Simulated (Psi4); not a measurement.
**C2F4 (tetrafluoroethylene): TPSSh/def2-SVP (density fitting, sweep point 7)**

We compute energy and forces of C2F4 (tetrafluoroethylene). Input form: a Python script.

The results are computed with Psi4 1.11.

1 further run of the same task is left out (it didn't finish).

**1. The molecule**

C2F4: 6 atoms, total charge 0, spin state singlet. As SMILES, `FC(F)=C(F)F`. The shape is that of a PBE0-D4/def2-TZVP optimisation.

Bond lengths: F1–C2 1.310 Å, C2–F3 1.310 Å, C2–C4 1.320 Å, C4–F5 1.310 Å, C4–F6 1.310 Å. Angles: F1–C2–F3 113.3°, F1–C2–C4 123.4°, F3–C2–C4 123.4°, C2–C4–F5 123.4°, C2–C4–F6 123.4°, F5–C4–F6 113.3°.

**2. Energy and forces at TPSSh/def2-SVP (density fitting, sweep point 7)**

calc.py

```python
import psi4

psi4.set_memory(1600000000)
psi4.set_num_threads(1)
psi4.core.set_output_file('run.log', False)

geom = psi4.geometry("""
0 1
F      1.169200    -1.134500    -0.708000
C      0.202500    -0.640200     0.025700
F     -0.337500    -1.520600     0.832300
C     -0.188400     0.618800    -0.041100
F      0.351500     1.499300    -0.847600
F     -1.155200     1.113100     0.692600
symmetry c1
""")

psi4.set_options({
    'basis': 'def2-SVP',
    'scf_type': 'df',
    'damping_percentage': 30,
})

e_tot = psi4.gradient("tpssh", molecule=geom)
print('gradient / Eh bohr^-1')
print(e_tot.np.round(6))
```

On the command line:

```sh
$ python calc.py
```

**Question.** What will come out? Wanted: total energy; dipole moment; HOMO energy; LUMO energy; HOMO–LUMO gap; largest force on an atom.

**Answer.** As computed:

At TPSSh/def2-SVP (density fitting, sweep point 7):

```
                quantity          value
            total energy  -475.14141 Eh
           dipole moment         0.00 D
             HOMO energy       -6.56 eV
             LUMO energy        0.47 eV
           HOMO–LUMO gap        7.03 eV
largest force on an atom     0.490 eV/Å
```

What this shows: The largest force is 0.49 eV/Å: the shape isn't a stationary point for this species at this level.

**Sources of the measured values.**

Tetrafluoroethylene, C₂F₄: measured energies and geometry of the free molecule

These values for gaseous C₂F₄ come from reference works. Dissociative photoionization gives 0 K onsets of 13.717 ± 0.007 eV for CF₃⁺ + CF, 13.740 ± 0.01 eV for CF⁺ + CF₃ and 14.16 ± 0.04 eV for CF₂⁺ + CF₂ [1]. The first two channels differ only in which fragment carries the charge, so their separation of 0.023 eV is the difference between the ionization energies of CF and CF₃. The 0 K onset for CF⁺ + CF₂ + F is 17.39 ± 0.06 eV [1]. It lies 3.65 eV above that for CF⁺ + CF₃, which corresponds to the energy needed to remove F from CF₃. Loss of F from excited states, giving C₂F₃⁺, sets in at 15.88 ± 0.03 eV [1]; this onset is better taken as an upper limit to the ground-state reaction energy than as that energy itself.

The first ionization potential is 10.12 eV [2], close to the well-known adiabatic value. A vertical energy calculated at the neutral geometry lies higher, because the C=C bond lengthens on ionization.

The C–F bond length from gas electron diffraction is 1.319 Å [5]. The F–C–F angle is given as 112.4° [4] and as 114° [3]; the latter is an older, rounded value, and the former is preferred.

The compiled formation enthalpies are doubtful. They are −155.5 kcal/mol at 298.15 K and −154.68 kcal/mol at 0 K [7], and −650.6 kJ/mol [6], which is the 298.15 K value in other units and not independent support. All are old and not negative enough: the usual room-temperature value is now about −675 kJ/mol.

Sources

[1] a printed reference work, on dissociative photoionization thermochemistry of fluorinated ethenes
[2] a printed reference work, on ionization potentials of molecular species
[3] a printed reference work, on bond angles and electron pair repulsion in molecules
[4] a printed reference work, on molecular geometry and bond angles from electron pair domains
[5] a printed reference work, on gas-phase molecular structures of organic and organometallic molecules
[6] a printed reference work, on thermochemistry of gases and solids in plasma processing
[7] a printed reference work, on thermochemical properties of small carbon compounds

Cost: the Psi4 run behind this (6 atoms in its input) took 17 s of wall time on one thread of Intel Xeon 6975P-C (Granite Rapids). The host was shared with other jobs, which can slow a run.
